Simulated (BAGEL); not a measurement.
# CASPT2(6,5)/6-31G(d) (density fitting with cc-pvqz-jkfit, spherical functions) run of PH (SMILES [PH])

Aim: the energy change on altering one bond length of PH at CASPT2(6,5)/6-31G* (density fitting with cc-pvqz-jkfit, spherical functions), from 2 runs. 

Program for the calculation: BAGEL 1.2.2.

2 further runs of the same task are left out: 2 set aside as unsound or not needed.

**Experimental background.**

The values here are for the free PH radical in the gas phase and its deuterated form PD, all taken from reference works. For the X ³Σ⁻ ground state, an equilibrium P–H bond length of 1.422 Å is tabulated [2]. Rotational analysis of the emission bands of ³¹P²H gives r₀ = 1.429 Å in the same state and 1.461 Å in the excited A ³Π state [3], so the bond lengthens by 0.032 Å on excitation. The r₀ values are effective lengths for the lowest vibrational level and include zero-point motion, which makes them longer than the equilibrium length by roughly 0.01 Å.

The rotational constants B₀, from the electronic emission spectrum, are 8.412 cm⁻¹ (X ³Σ⁻) and 8.025 cm⁻¹ (A ³Π) for ³¹P¹H, and 4.363 and 4.175 cm⁻¹ for the same two states of ³¹P²H [3]. Deuteration nearly halves B₀ because it almost doubles the reduced mass, while the drop from X to A in both isotopologues reflects the longer bond of the excited state. These constants also refer to the lowest vibrational level, and so lie slightly below the equilibrium constants.

The harmonic frequency ωₑ of the ground state is tabulated as 2380 cm⁻¹ [2], but this is an old value, and later measurements give about 2365 cm⁻¹. The electron affinity of the neutral radical is 1.03 eV [1].

Sources

[1] a printed reference work, on molecular dipole moments, polarizabilities and electron affinities
[2] a printed reference work, on ab initio calculations of small molecule properties
[3] a printed reference work, on spectroscopic constants of diatomic molecules

The runs below aren't set against these values.

### 1 Starting point

PH: 2 atoms, total charge 0, spin state triplet. SMILES: `[PH]`. The shape is that of a PBE0-D4/def2-TZVP optimisation.

Bond lengths: P1–H2 1.428 Å.

### 2 A single-point energy at CASPT2(6,5)/6-31G(d) (density fitting with cc-pvqz-jkfit, spherical functions)

File job.json:

```json
{ "bagel": [

{
  "title": "molecule",
  "basis": "6-31gs.json",
  "df_basis": "cc-pvqz-jkfit",
  "angstrom": true,
  "geometry": [
    { "atom": "P", "xyz": [       0.000000,       0.000000,      -0.014610 ] },
    { "atom": "H", "xyz": [       0.000000,       0.000000,       1.413680 ] }
  ]
},

{ "title": "hf" },

{ "title": "casscf", "nstate": 1, "nact": 5, "nclosed": 5, "nspin": 2, "maxiter": 200, "natocc": true },

{ "title": "print", "file": "orbitals.molden", "orbitals": true },

{ "title": "smith", "method": "caspt2", "ms": true, "xms": true, "sssr": true, "shift": 0.0, "ncore": 5 }

]}
```

The basis set 6-31G* is read from a file made from the Basis Set Exchange's data (not shown).

Launch:

```
$ BAGEL_NUM_THREADS=1 BAGEL job.json > job.out
```

The program printed:

```text
* using 1 threads per process

  ===============================================================
  ===============================================================

  *** Geometry ***

  { "atom" : "P", "xyz" : [      0.000000,      0.000000,     -0.027609 ] },
  { "atom" : "H", "xyz" : [      0.000000,      0.000000,      2.671468 ] },

  Number of auxiliary basis functions:      199

  Since a DF basis is specified, we compute 2- and 3-index integrals:
    o Being stored without compression. Storage requirement is 0.001 GB

  Number of basis functions:       20
  Number of electrons      :       16

    * METHOD: MOLECULE                             0.02

  *** RHF ***

  === Nuclear Repulsion ===
     5.5574555308

      * DIIS with orbital gradients will be used.

[... 6 lines left out ...]
    * SCF iteration converged.
[... 1 line left out ...]
    * Permanent dipole moment:
[... 22 lines left out ...]
    * Second-order optimization converged. *
[... 11 lines left out ...]
     * ci vector, state   0, <S^2> = 2.0000
       22aa.     0.9900309498
       2.aa2    -0.1111547008

    * METHOD: CASSCF                               0.23

    * METHOD: PRINT                                0.00

  === SMITH program ===

    * freezing 5 orbitals

    * Approximate memory requirement for SMITH calulation per MPI process:
      o Storage requirement for T-amplitude, lambda, and residual is 0.00 GB
      o Storage requirement for MO integrals is 0.00 GB
    * Calculating and saving rdm4f

    * Zeroth order energy : state  0       -2.7201720162

    * CASPT2 iteration is performed using redundant basis

      ---- iteration ----

        0    -0.06450372     0.00775275      0.00
        1    -0.06480355     0.00070922      0.00
        2    -0.06480876     0.00007297      0.00
        3    -0.06480880     0.00000683      0.00
        4    -0.06480880     0.00000100      0.00

      -------------------

    * CASPT2 energy : state  0     -341.3430718984
        reference weight              0.9684029190

    * METHOD: SMITH                                0.04

  ===============================================================
```

It took 0.48 s on 1 thread of Arm Neoverse V2, shared host.

### 3 The distorted shape at the same level

File input.json:

```json
{ "bagel" : [

{
  "title" : "molecule",
  "basis" : "6-31gs.json",
  "df_basis" : "cc-pvqz-jkfit",
  "angstrom" : true,
  "geometry" : [
    { "atom" : "P", "xyz" : [       0.000000,       0.000000,      -0.228820 ] },
    { "atom" : "H", "xyz" : [       0.000000,       0.000000,       1.413680 ] }
  ]
},

{ "title" : "hf" },

{ "title" : "casscf", "nstate" : 1, "nact" : 5, "nclosed" : 5, "nspin" : 2, "maxiter" : 200, "natocc" : true },

{ "title" : "print", "file" : "orbitals.molden", "orbitals" : true },

{ "title" : "smith", "method" : "caspt2", "ms" : true, "xms" : true, "sssr" : true, "shift" : 0.0, "ncore" : 5 }

]}
```

The basis set 6-31G* is read from a file made from the Basis Set Exchange's data (not shown).

Launch:

```
$ BAGEL_NUM_THREADS=1 BAGEL input.json > input.out
```

The program printed:

```text
* using 1 threads per process

  ===============================================================
  ===============================================================

  *** Geometry ***

  { "atom" : "P", "xyz" : [      0.000000,      0.000000,     -0.432407 ] },
  { "atom" : "H", "xyz" : [      0.000000,      0.000000,      2.671468 ] },

  Number of auxiliary basis functions:      199

  Since a DF basis is specified, we compute 2- and 3-index integrals:
    o Being stored without compression. Storage requirement is 0.001 GB

  Number of basis functions:       20
  Number of electrons      :       16

    * METHOD: MOLECULE                             0.02

  *** RHF ***

  === Nuclear Repulsion ===
     4.8326685906

      * DIIS with orbital gradients will be used.

[... 6 lines left out ...]
    * SCF iteration converged.
[... 1 line left out ...]
    * Permanent dipole moment:
[... 22 lines left out ...]
    * Second-order optimization converged. *
[... 11 lines left out ...]
     * ci vector, state   0, <S^2> = 2.0000
       22aa.     0.9835645044
       2.aa2    -0.1542260673

    * METHOD: CASSCF                               0.13

    * METHOD: PRINT                                0.00

  === SMITH program ===

    * freezing 5 orbitals

    * Approximate memory requirement for SMITH calulation per MPI process:
      o Storage requirement for T-amplitude, lambda, and residual is 0.00 GB
      o Storage requirement for MO integrals is 0.00 GB
    * Calculating and saving rdm4f

    * Zeroth order energy : state  0       -2.6118759392

    * CASPT2 iteration is performed using redundant basis

      ---- iteration ----

        0    -0.06447206     0.00710166      0.00
        1    -0.06474174     0.00060158      0.00
        2    -0.06474573     0.00006283      0.00
        3    -0.06474575     0.00000561      0.00
        4    -0.06474575     0.00000076      0.00

      -------------------

    * CASPT2 energy : state  0     -341.3329990562
        reference weight              0.9673845526

    * METHOD: SMITH                                0.04

  ===============================================================
```

It took 0.36 s on 1 thread of Arm Neoverse V2, shared host.

### 4 Results

Level: CASPT2(6,5)/6-31G* (density fitting with cc-pvqz-jkfit, spherical functions), 5 core orbitals frozen.

| quantity | value |
| --- | --- |
| first shape: total energy | -341.34307 Eh |
| distorted shape: total energy | -341.33300 Eh |
| energy change with the P1–H2 bond stretched from 1.428 to 1.643 Å | 0.274 eV |

**Reading.** With the P1–H2 bond stretched from 1.428 to 1.643 Å the energy rises by 0.27 eV (6.3 kcal/mol). The first shape isn't relaxed at this level, so the change isn't measured from a minimum.
